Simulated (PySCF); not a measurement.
# HF/3-21G run of GeO (SMILES [O]=[Ge])

What is the energy change on altering one bond length of GeO at HF/3-21G? Input form: a Python script.

Program for the calculation: PySCF 2.14.0.

9 further runs of the same task are left out: 4 that didn't finish, 5 set aside as unsound or not needed.

**What is known from experiment.**

Germanium monoxide is a closed-shell diatomic with ten valence electrons, isovalent with CO and SiO, and it has a short, strong and polar multiple bond.

The equilibrium Ge–O distance in the X ¹Σ⁺ ground state, compiled from spectroscopy, is 1.625 Å [2]. Two other reference works give 1.651 Å [3] and 1.650 Å [4] for the gaseous molecule. These are old values, too long by about 0.03 Å, and the shorter distance is the one to set beside a computed equilibrium geometry.

The harmonic wavenumber ωₑ of the ground state is 986.49 cm⁻¹, also a compiled spectroscopic value [2]. The observed stretching fundamental of ⁷⁴Ge¹⁶O in an inert gas matrix is 973 cm⁻¹ [5]. The two are different quantities: anharmonicity lowers the fundamental by roughly 9 cm⁻¹, and the matrix can shift it further. A harmonic calculation therefore belongs beside ωₑ.

For the strength of the bond, reference works give 669 kJ/mol [6] and, in an older compilation, a dissociation energy of 6.89 eV [7]; on a common scale they differ by about 4 kJ/mol. Both are somewhat higher than the later accepted value of roughly 660 kJ/mol. The polarity of the bond appears in a total dipole moment of 3.282 D for the gaseous molecule [1].

The compiled standard entropy of the gas, 219.91 J/(mol K) [8], is an old value, lower than later tables by about 4 J/(mol K).

Sources

[1] a printed reference work, on electric dipole moments of small molecules
[2] a printed reference work, on spectroscopic constants of ground-state diatomic molecules
[3] a printed reference work, on bond energies and lengths of gaseous monoxides
[4] a printed reference work, on bond properties of heteronuclear diatomic molecules
[5] a printed reference work, on vibrational frequencies of diatomic molecules and radicals
[6] a printed reference work, on melting points, boiling points and bond dissociation energies
[7] a printed reference work, on electron affinities and diatomic molecule dissociation energies
[8] a printed reference work, on germanium electrode potentials and thermodynamic data

This is context; the session makes no direct comparison.

## Step 1: The molecule

GeO: 2 atoms, total charge 0, spin state singlet. As SMILES, `[O]=[Ge]`. The shape comes from GFN2-xTB, which is rough for such elements, and wasn't checked as a minimum.

Bond lengths: O1–Ge2 1.576 Å.

## Step 2: The energy at HF/3-21G

run.py reads:

```python
# GeO
from pyscf import gto

mol = gto.M(
    atom='O 0.000000 0.000000 0.000000; Ge 0.000000 0.000000 1.576490',
    max_memory=1860,
    verbose=3,
    basis='3-21g',
    spin=0,
    charge=0,
)

mf = mol.RHF()
mf.conv_tol = 1e-10
mf.kernel()
if not mf.converged:
    mf = mf.newton().run(mf.mo_coeff, mf.mo_occ)

energy = mf.e_tot
print(f'total energy: {energy:.8f} hartree')
```

Run with:

```bash
OMP_NUM_THREADS=1 python run.py
```

The program printed:

```text
converged SCF energy = -2139.78033037154
total energy: -2139.78033037 hartree
```

It took 0.75 s on 1 thread of Arm Neoverse V2, shared host; peak memory 0.12 GiB.

## Step 3: The distorted shape

job.py reads:

```python
from pyscf import gto

molecule = gto.Mole()
molecule.atom = [
    ('O', (0.000000, 0.000000, -1.891810)),
    ('Ge', (0.000000, 0.000000, 1.576490)),
]
molecule.verbose = 4
molecule.charge = 0
molecule.max_memory = 1860
molecule.basis = '3-21g'
molecule.build()

myscf = molecule.RHF()
myscf.conv_tol = 1e-10
myscf.kernel()
if not myscf.converged:
    myscf = myscf.newton().run(myscf.mo_coeff, myscf.mo_occ)

e_tot = myscf.e_tot
print(f'total energy: {e_tot:.8f} hartree')
```

Run with:

```bash
OMP_NUM_THREADS=1 python job.py
```

The program printed:

```text
PySCF version 2.14.0

[INPUT] num. atoms = 2
[INPUT] num. electrons = 40
[INPUT] charge = 0
[INPUT] spin (= nelec alpha-beta = 2S) = 0
[INPUT] symmetry False subgroup None
[INPUT] Mole.unit = angstrom
[INPUT] Symbol           X                Y                Z      unit          X                Y                Z       unit  Magmom
[INPUT]  1 O      0.000000000000   0.000000000000  -1.891810000000 AA    0.000000000000   0.000000000000  -3.575002779713 Bohr   0.0
[INPUT]  2 Ge     0.000000000000   0.000000000000   1.576490000000 AA    0.000000000000   0.000000000000   2.979134338116 Bohr   0.0

nuclear repulsion = 39.0592987906237
number of shells = 15
number of NR pGTOs = 69
number of NR cGTOs = 31
basis = 3-21g
ecp = {}

[... 51 lines left out ...]
converged SCF energy = -2139.5117035879
total energy: -2139.51170359 hartree
```

Wall time 0.72 s (1 thread of Arm Neoverse V2, shared host); peak memory 0.12 GiB.

## Step 4: What came out

At HF/3-21G:

| quantity | value |
| --- | --- |
| first shape: total energy | -2139.78033 Eh |
| first shape: dipole moment | 3.15 D |
| first shape: HOMO energy | -11.02 eV |
| first shape: LUMO energy | 1.61 eV |
| first shape: HOMO–LUMO gap | 12.63 eV |
| distorted shape: total energy | -2139.51170 Eh |
| distorted shape: dipole moment | 1.29 D |
| distorted shape: HOMO energy | -6.48 eV |
| distorted shape: LUMO energy | -0.07 eV |
| distorted shape: HOMO–LUMO gap | 6.41 eV |
| energy change with the O1–Ge2 bond stretched from 1.576 to 3.468 Å | 7.310 eV |

**Reading.** One bond (distorted shape) is far stretched, which a spin-restricted single reference describes badly; a broken-symmetry solution may lie lower. With the O1–Ge2 bond stretched from 1.576 to 3.468 Å the energy rises by 7.31 eV (705 kJ/mol). The first shape isn't relaxed at this level, so the change isn't measured from a minimum. A restricted reference can't describe the breaking bond well at this length.
